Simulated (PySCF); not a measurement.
# C₄H₁₂Si: NMR shieldings

Wanted: NMR shieldings for C₄H₁₂Si (`C[Si](C)(C)C`).

Programs: PySCF 2.14.0, with routines of our own; each step states its level. All values are computed. Atoms count from 0.

**What is known from experiment.**

Tetramethylsilane, $\mathrm{Si(CH_3)_4}$: measured properties of the free molecule

Gas electron diffraction gives an Si–C bond length of $1.875\ \text{Å}$ [3], a compiled value. The compiled C–H bond dissociation enthalpy, for loss of H to form $\mathrm{(CH_3)_3SiCH_2}$, is $415.1 \pm 4.2\ \mathrm{kJ\,mol^{-1}}$ at $298\ \mathrm{K}$ [1]. Zero-point energy lowers it by some $30$–$40\ \mathrm{kJ\,mol^{-1}}$ relative to a difference of bare electronic energies, far more than the quoted uncertainty.

Photoelectron spectroscopy of the gas places the Si 2p level at a binding energy of $105.8\ \mathrm{eV}$ [4]. The geminal H–H coupling within a methyl group, from $^1\mathrm{H}$ NMR, is $^2J = -14.1\ \mathrm{Hz}$ [5]; it was probably measured in the liquid rather than the gas and, since the protons are equivalent, likely derived from an H–D coupling.

Photoionisation gives an appearance energy of $13.81 \pm 0.02\ \mathrm{eV}$ for $\mathrm{CH_5Si^+}$ formed with $\mathrm{C_2H_4}$ and $\mathrm{CH_3}$, approximately corrected for hot bands [2]. Because this fragmentation requires rearrangement, the figure is best treated as an upper limit to the reaction enthalpy.

Compiled activation energies for hydrogen abstraction come from Arrhenius fits to gas kinetics, and are not barrier heights on the potential surface. They are $7.2\ \mathrm{kcal\,mol^{-1}}$ for attack by $\mathrm{CF_3}$ and $11.4\ \mathrm{kcal\,mol^{-1}}$ for $\mathrm{C_2H_5}$ [6]. The value for $\mathrm{CH_3}$, $11.0\ \mathrm{kcal\,mol^{-1}}$, is an older determination, and others in the same compilation are lower, near $10\ \mathrm{kcal\,mol^{-1}}$ [6]; it is therefore doubtful.

Sources

[1] a printed reference work, on bond dissociation energies of polyatomic molecules
[2] a printed reference work, on ionization and appearance potentials of silicon compounds
[3] a printed reference work, on gas-phase molecular structures of organic and organometallic molecules
[4] a printed reference work, on core-level binding energies from photoelectron spectroscopy
[5] a printed reference work, on proton NMR spin systems and coupling constants
[6] a printed reference work, on gas-phase hydrogen abstraction by radicals from silanes

The runs below aren't set against these values.

## (1) The system as given

17 atoms, charge 0, multiplicity 1; geometry from: GFN2-xTB.

## (2) NMR shieldings: PBE/pcSseg-1, spin–orbit

What the job is given:

```
{"job": {"xc": "PBE", "basis": {"default": "pcSseg-1"}, "rel": "so", "kind": "hnmr"}, "charge": 0, "multiplicity": 1}
C     -0.406572    -1.213421    -1.419378
Si    -0.001168    -0.000673    -0.001754
C      0.008130     1.785545    -0.675355
C     -1.319794    -0.154927     1.370252
C      1.716091    -0.415535     0.721562
H     -1.379676    -1.003559    -1.853159
H     -0.418731    -2.241638    -1.070248
H      0.327027    -1.147965    -2.217335
H      0.242457     2.501867     0.106393
H     -0.958122     2.057909    -1.089187
H      0.746490     1.907664    -1.462097
H     -2.312057     0.075313     0.994143
H     -1.350945    -1.160472     1.779082
H     -1.116988     0.525824     2.191677
H      1.746276    -1.426357     1.117085
H      2.493128    -0.336762    -0.032799
H      1.977455     0.259220     1.531210
```

Level: PBE/pcSseg-1 GIAO NMR shielding, X2C with spin-orbit coupling, screened-nuclear two-electron part, Gaussian nuclei, gas phase.

Run with:

```bash
$ OMP_NUM_THREADS=1 python heavy_run.py task.json out
```

One launch serves the whole session: the jobs run in the order shown.

What it wrote:

```text
spin-free SCF
coarse grid: 13408 points
cycle   1  E = -449.1531585557  dE = -1.806e-02  |g| = 8.398e-01  |ddm| = 3.508e+00
cycle   2  E = -448.9181384037  dE =  2.350e-01  |g| = 1.228e+00  |ddm| = 1.842e+00
cycle   3  E = -449.3381517019  dE = -4.200e-01  |g| = 3.315e-02  |ddm| = 1.210e+00
cycle   4  E = -449.3383559550  dE = -2.043e-04  |g| = 2.243e-02  |ddm| = 7.344e-02
cycle   5  E = -449.3385062033  dE = -1.502e-04  |g| = 1.745e-03  |ddm| = 2.990e-02
cycle   6  E = -449.3385063810  dE = -1.777e-07  |g| = 2.499e-04  |ddm| = 1.203e-03
final grid: 121224 points
cycle   7  E = -449.3782901022  dE = -1.732e-05  |g| = 1.493e-02  |ddm| = 2.886e-02
cycle   8  E = -449.3782160389  dE =  7.406e-05  |g| = 2.252e-02  |ddm| = 3.062e-02
cycle   9  E = -449.3783469065  dE = -1.309e-04  |g| = 5.009e-04  |ddm| = 1.866e-02
cycle  10  E = -449.3783469266  dE = -2.005e-08  |g| = 5.314e-05  |ddm| = 3.067e-04
cycle  11  E = -449.3783469269  dE = -3.414e-10  |g| = 3.869e-05  |ddm| = 1.015e-04
converged SCF energy = -449.3783469269
two-component SCF
cycle   1  E = -449.3782216322  dE = -4.494e+02  |FDS-SDF| = 6.639e-02
cycle   2  E = -449.3783911130  dE = -1.695e-04  |FDS-SDF| = 6.715e-05
cycle   3  E = -449.3783911111  dE =  1.926e-09  |FDS-SDF| = 1.075e-04
cycle   4  E = -449.3783911141  dE = -3.027e-09  |FDS-SDF| = 7.539e-06
converged, E = -449.3783911141

Field gradients (au) and densities at the nuclei (bohr^-3)
atom        Vxx        Vyy        Vzz        centre      nuclear mean
  0 C      0.0350     0.0351    -0.0702        114.391        114.391
  1 Si    -0.0001    -0.0010     0.0011       1575.950       1575.931
  2 C      0.0353     0.0353    -0.0706        114.391        114.391
  3 C      0.0350     0.0354    -0.0704        114.391        114.391
  4 C      0.0352     0.0353    -0.0706        114.391        114.391
  5 H     -0.1610    -0.1670     0.3280          0.380          0.380
  6 H     -0.1609    -0.1670     0.3279          0.380          0.380
  7 H     -0.1610    -0.1670     0.3279          0.380          0.380
  8 H     -0.1610    -0.1670     0.3280          0.380          0.380
  9 H     -0.1610    -0.1671     0.3281          0.380          0.380
 10 H     -0.1610    -0.1671     0.3281          0.380          0.380
 11 H     -0.1610    -0.1671     0.3281          0.380          0.380
 12 H     -0.1610    -0.1670     0.3279          0.380          0.380
 13 H     -0.1609    -0.1669     0.3279          0.380          0.380
 14 H     -0.1610    -0.1671     0.3281          0.380          0.380
 15 H     -0.1610    -0.1671     0.3281          0.380          0.380
 16 H     -0.1610    -0.1670     0.3280          0.380          0.380

Core orbital energies (eV)
atom   shell        mean    spread
  1 Si 1s        -1783.599   0.000
  1 Si 2s         -137.583   0.000
  1 Si 2p1/2       -94.118   0.000
  1 Si 2p3/2       -93.497   0.000

Shielding tensors (ppm)
atom      isotropic    diamagn.    paramagn.     s11        s22        s33       span
  0 C       182.83      253.40      -70.57     179.20     179.29     190.00      10.80
  1 Si      319.51      867.60     -548.09     319.19     319.49     319.85       0.66
  2 C       182.79      253.41      -70.62     179.13     179.24     189.99      10.86
  3 C       182.79      253.39      -70.60     179.16     179.21     190.01      10.84
  4 C       182.79      253.40      -70.61     179.12     179.25     190.00      10.88
  5 H        31.62       31.50        0.12      27.56      29.14      38.17      10.60
  6 H        31.62       31.50        0.12      27.56      29.13      38.17      10.61
  7 H        31.62       31.51        0.12      27.57      29.14      38.16      10.59
  8 H        31.63       31.52        0.10      27.57      29.14      38.16      10.59
  9 H        31.62       31.51        0.11      27.57      29.14      38.17      10.59
 10 H        31.63       31.52        0.11      27.57      29.14      38.17      10.59
 11 H        31.63       31.51        0.12      27.57      29.14      38.18      10.61
 12 H        31.62       31.51        0.11      27.57      29.13      38.17      10.60
 13 H        31.62       31.52        0.10      27.57      29.15      38.15      10.58
 14 H        31.62       31.52        0.11      27.57      29.13      38.17      10.59
 15 H        31.63       31.52        0.11      27.57      29.14      38.17      10.60
 16 H        31.63       31.52        0.10      27.57      29.15      38.16      10.59
```

Run time: 22 s. Hardware: 1 thread of Intel Xeon Platinum 8488C, shared host; peak memory 1.1 GiB.

Key values:

```csv
quantity,value
energy from spin-orbit coupling,0.0000 Eh
```

## (3) NMR shieldings: PBE/pcSseg-1, spin-free

Settings changed since step 2:

```diff
@@ -1,2 +1,2 @@
-{"job": {"xc": "PBE", "basis": {"default": "pcSseg-1"}, "rel": "so", "kind": "hnmr"}, "charge": 0, "multiplicity": 1}
+{"job": {"xc": "PBE", "basis": {"default": "pcSseg-1"}, "rel": "sf", "kind": "hnmr"}, "charge": 0, "multiplicity": 1}
 C     -0.406572    -1.213421    -1.419378
```

With the program's defaults for keys left out, this is: PBE/pcSseg-1 GIAO NMR shielding, spin-free X2C, Gaussian nuclei, gas phase.

What it wrote:

```text
spin-free SCF
coarse grid: 13408 points
cycle   1  E = -449.1531585557  dE = -1.806e-02  |g| = 8.398e-01  |ddm| = 3.508e+00
cycle   2  E = -448.9181384037  dE =  2.350e-01  |g| = 1.228e+00  |ddm| = 1.842e+00
cycle   3  E = -449.3381517019  dE = -4.200e-01  |g| = 3.315e-02  |ddm| = 1.210e+00
cycle   4  E = -449.3383559550  dE = -2.043e-04  |g| = 2.243e-02  |ddm| = 7.344e-02
cycle   5  E = -449.3385062033  dE = -1.502e-04  |g| = 1.745e-03  |ddm| = 2.990e-02
cycle   6  E = -449.3385063810  dE = -1.777e-07  |g| = 2.499e-04  |ddm| = 1.203e-03
final grid: 121224 points
cycle   7  E = -449.3782901022  dE = -1.732e-05  |g| = 1.493e-02  |ddm| = 2.886e-02
cycle   8  E = -449.3782160389  dE =  7.406e-05  |g| = 2.252e-02  |ddm| = 3.062e-02
cycle   9  E = -449.3783469065  dE = -1.309e-04  |g| = 5.009e-04  |ddm| = 1.866e-02
cycle  10  E = -449.3783469266  dE = -2.005e-08  |g| = 5.314e-05  |ddm| = 3.067e-04
cycle  11  E = -449.3783469269  dE = -3.414e-10  |g| = 3.869e-05  |ddm| = 1.015e-04
converged SCF energy = -449.3783469269
check of the scalar solution
cycle   1  E = -449.3783469269  dE = -4.494e+02  |FDS-SDF| = 3.869e-05
cycle   2  E = -449.3783469262  dE =  6.685e-10  |FDS-SDF| = 6.330e-05
converged, E = -449.3783469262

Field gradients (au) and densities at the nuclei (bohr^-3)
atom        Vxx        Vyy        Vzz        centre      nuclear mean
  0 C      0.0351     0.0351    -0.0702        114.391        114.391
  1 Si    -0.0001    -0.0010     0.0011       1575.953       1575.934
  2 C      0.0353     0.0353    -0.0706        114.391        114.391
  3 C      0.0350     0.0354    -0.0704        114.391        114.391
  4 C      0.0352     0.0353    -0.0706        114.391        114.391
  5 H     -0.1610    -0.1670     0.3280          0.380          0.380
  6 H     -0.1609    -0.1670     0.3279          0.380          0.380
  7 H     -0.1609    -0.1670     0.3279          0.380          0.380
  8 H     -0.1610    -0.1670     0.3280          0.380          0.380
  9 H     -0.1610    -0.1671     0.3281          0.380          0.380
 10 H     -0.1610    -0.1671     0.3281          0.380          0.380
 11 H     -0.1610    -0.1671     0.3281          0.380          0.380
 12 H     -0.1610    -0.1670     0.3280          0.380          0.380
 13 H     -0.1609    -0.1669     0.3279          0.380          0.380
 14 H     -0.1610    -0.1671     0.3281          0.380          0.380
 15 H     -0.1610    -0.1671     0.3281          0.380          0.380
 16 H     -0.1610    -0.1670     0.3280          0.380          0.380

Core orbital energies (eV)
atom   shell        mean    spread
  1 Si 1s        -1783.599   0.000
  1 Si 2s         -137.583   0.000
  1 Si 2p          -93.704   0.000

Shielding tensors (ppm)
atom      isotropic    diamagn.    paramagn.     s11        s22        s33       span
  0 C       182.26      253.14      -70.87     178.57     178.66     189.55      10.98
  1 Si      328.41      877.73     -549.31     328.09     328.40     328.76       0.67
  2 C       182.21      253.14      -70.93     178.49     178.61     189.54      11.04
  3 C       182.22      253.13      -70.91     178.53     178.57     189.55      11.03
  4 C       182.21      253.13      -70.92     178.48     178.61     189.55      11.07
  5 H        31.62       31.50        0.12      27.57      29.13      38.17      10.60
  6 H        31.62       31.50        0.12      27.56      29.12      38.18      10.61
  7 H        31.62       31.51        0.12      27.57      29.13      38.17      10.60
  8 H        31.63       31.52        0.10      27.57      29.14      38.17      10.60
  9 H        31.62       31.51        0.11      27.58      29.13      38.17      10.59
 10 H        31.63       31.52        0.11      27.58      29.13      38.17      10.60
 11 H        31.63       31.51        0.11      27.57      29.13      38.18      10.61
 12 H        31.62       31.51        0.11      27.57      29.12      38.17      10.60
 13 H        31.62       31.52        0.10      27.58      29.14      38.16      10.58
 14 H        31.62       31.52        0.11      27.58      29.13      38.17      10.60
 15 H        31.63       31.52        0.11      27.57      29.13      38.18      10.60
 16 H        31.63       31.53        0.10      27.58      29.14      38.17      10.59
```

Run time: 14 s. Hardware: 1 thread of Intel Xeon Platinum 8488C, shared host; peak memory 1 GiB.

## (4) NMR shieldings: PBE/pcSseg-1 in water, spin–orbit

Settings changed since step 3:

```diff
@@ -1,2 +1,2 @@
-{"job": {"xc": "PBE", "basis": {"default": "pcSseg-1"}, "rel": "sf", "kind": "hnmr"}, "charge": 0, "multiplicity": 1}
+{"job": {"xc": "PBE", "basis": {"default": "pcSseg-1"}, "rel": "so", "solvent": "water", "kind": "hnmr"}, "charge": 0, "multiplicity": 1}
 C     -0.406572    -1.213421    -1.419378
```

With the program's defaults for keys left out, this is: PBE/pcSseg-1 GIAO NMR shielding, X2C with spin-orbit coupling, screened-nuclear two-electron part, Gaussian nuclei, IEF-PCM water.

What it wrote:

```text
spin-free SCF
coarse grid: 13408 points
cycle   1  E = -449.1575069542  dE = -2.191e-02  |g| = 8.343e-01  |ddm| = 3.508e+00
cycle   2  E = -448.9406381406  dE =  2.169e-01  |g| = 1.199e+00  |ddm| = 1.759e+00
cycle   3  E = -449.3398686376  dE = -3.992e-01  |g| = 2.448e-02  |ddm| = 1.137e+00
cycle   4  E = -449.3400010437  dE = -1.324e-04  |g| = 1.202e-02  |ddm| = 4.314e-02
cycle   5  E = -449.3400467597  dE = -4.572e-05  |g| = 1.723e-03  |ddm| = 1.745e-02
cycle   6  E = -449.3400470585  dE = -2.989e-07  |g| = 2.101e-04  |ddm| = 1.466e-03
final grid: 121224 points
cycle   7  E = -449.3798210214  dE = -1.826e-05  |g| = 1.484e-02  |ddm| = 2.884e-02
cycle   8  E = -449.3797524899  dE =  6.853e-05  |g| = 2.202e-02  |ddm| = 2.953e-02
cycle   9  E = -449.3798771421  dE = -1.247e-04  |g| = 5.707e-04  |ddm| = 1.769e-02
cycle  10  E = -449.3798771730  dE = -3.090e-08  |g| = 1.056e-04  |ddm| = 5.166e-04
cycle  11  E = -449.3798771761  dE = -3.070e-09  |g| = 2.682e-05  |ddm| = 1.719e-04
converged SCF energy = -449.3798771761
two-component SCF
cycle   1  E = -449.3797518837  dE = -4.494e+02  |FDS-SDF| = 6.639e-02
cycle   2  E = -449.3799213617  dE = -1.695e-04  |FDS-SDF| = 4.339e-05
cycle   3  E = -449.3799213612  dE =  4.562e-10  |FDS-SDF| = 5.877e-05
converged, E = -449.3799213612

Field gradients (au) and densities at the nuclei (bohr^-3)
atom        Vxx        Vyy        Vzz        centre      nuclear mean
  0 C      0.0337     0.0339    -0.0676        114.391        114.391
  1 Si    -0.0001    -0.0011     0.0012       1575.947       1575.928
  2 C      0.0340     0.0340    -0.0681        114.392        114.392
  3 C      0.0338     0.0342    -0.0679        114.392        114.392
  4 C      0.0340     0.0341    -0.0681        114.392        114.392
  5 H     -0.1610    -0.1670     0.3279          0.379          0.379
  6 H     -0.1609    -0.1670     0.3279          0.379          0.379
  7 H     -0.1609    -0.1670     0.3279          0.379          0.379
  8 H     -0.1609    -0.1670     0.3279          0.379          0.379
  9 H     -0.1610    -0.1670     0.3280          0.379          0.379
 10 H     -0.1610    -0.1670     0.3280          0.379          0.379
 11 H     -0.1610    -0.1670     0.3280          0.379          0.379
 12 H     -0.1609    -0.1670     0.3279          0.379          0.379
 13 H     -0.1609    -0.1669     0.3278          0.379          0.379
 14 H     -0.1610    -0.1670     0.3280          0.379          0.379
 15 H     -0.1610    -0.1670     0.3280          0.379          0.379
 16 H     -0.1610    -0.1670     0.3279          0.379          0.379

Core orbital energies (eV)
atom   shell        mean    spread
  1 Si 1s        -1783.499   0.000
  1 Si 2s         -137.481   0.000
  1 Si 2p1/2       -94.016   0.000
  1 Si 2p3/2       -93.395   0.000

Shielding tensors (ppm)
atom      isotropic    diamagn.    paramagn.     s11        s22        s33       span
  0 C       183.76      253.87      -70.11     180.05     180.14     191.08      11.03
  1 Si      319.26      867.63     -548.38     318.93     319.24     319.60       0.66
  2 C       183.73      253.88      -70.15     180.00     180.11     191.09      11.09
  3 C       183.74      253.87      -70.13     180.03     180.08     191.11      11.07
  4 C       183.74      253.87      -70.14     179.99     180.12     191.10      11.11
  5 H        31.60       31.54        0.05      27.49      29.11      38.19      10.71
  6 H        31.59       31.54        0.05      27.48      29.10      38.20      10.72
  7 H        31.60       31.55        0.05      27.49      29.11      38.19      10.70
  8 H        31.60       31.56        0.04      27.50      29.11      38.19      10.70
  9 H        31.60       31.55        0.04      27.50      29.11      38.19      10.70
 10 H        31.60       31.56        0.04      27.50      29.11      38.20      10.70
 11 H        31.60       31.55        0.05      27.49      29.10      38.21      10.71
 12 H        31.60       31.55        0.05      27.49      29.10      38.20      10.71
 13 H        31.60       31.56        0.04      27.50      29.12      38.18      10.69
 14 H        31.60       31.56        0.04      27.50      29.10      38.20      10.70
 15 H        31.60       31.56        0.04      27.49      29.11      38.20      10.71
 16 H        31.60       31.57        0.04      27.50      29.12      38.19      10.69
```

It took 22 s on 1 thread of Intel Xeon Platinum 8488C, shared host; peak memory 1.1 GiB.

In short:

```csv
quantity,value
energy from spin-orbit coupling,0.0000 Eh
```

(Part 1 of 2 ends here.)
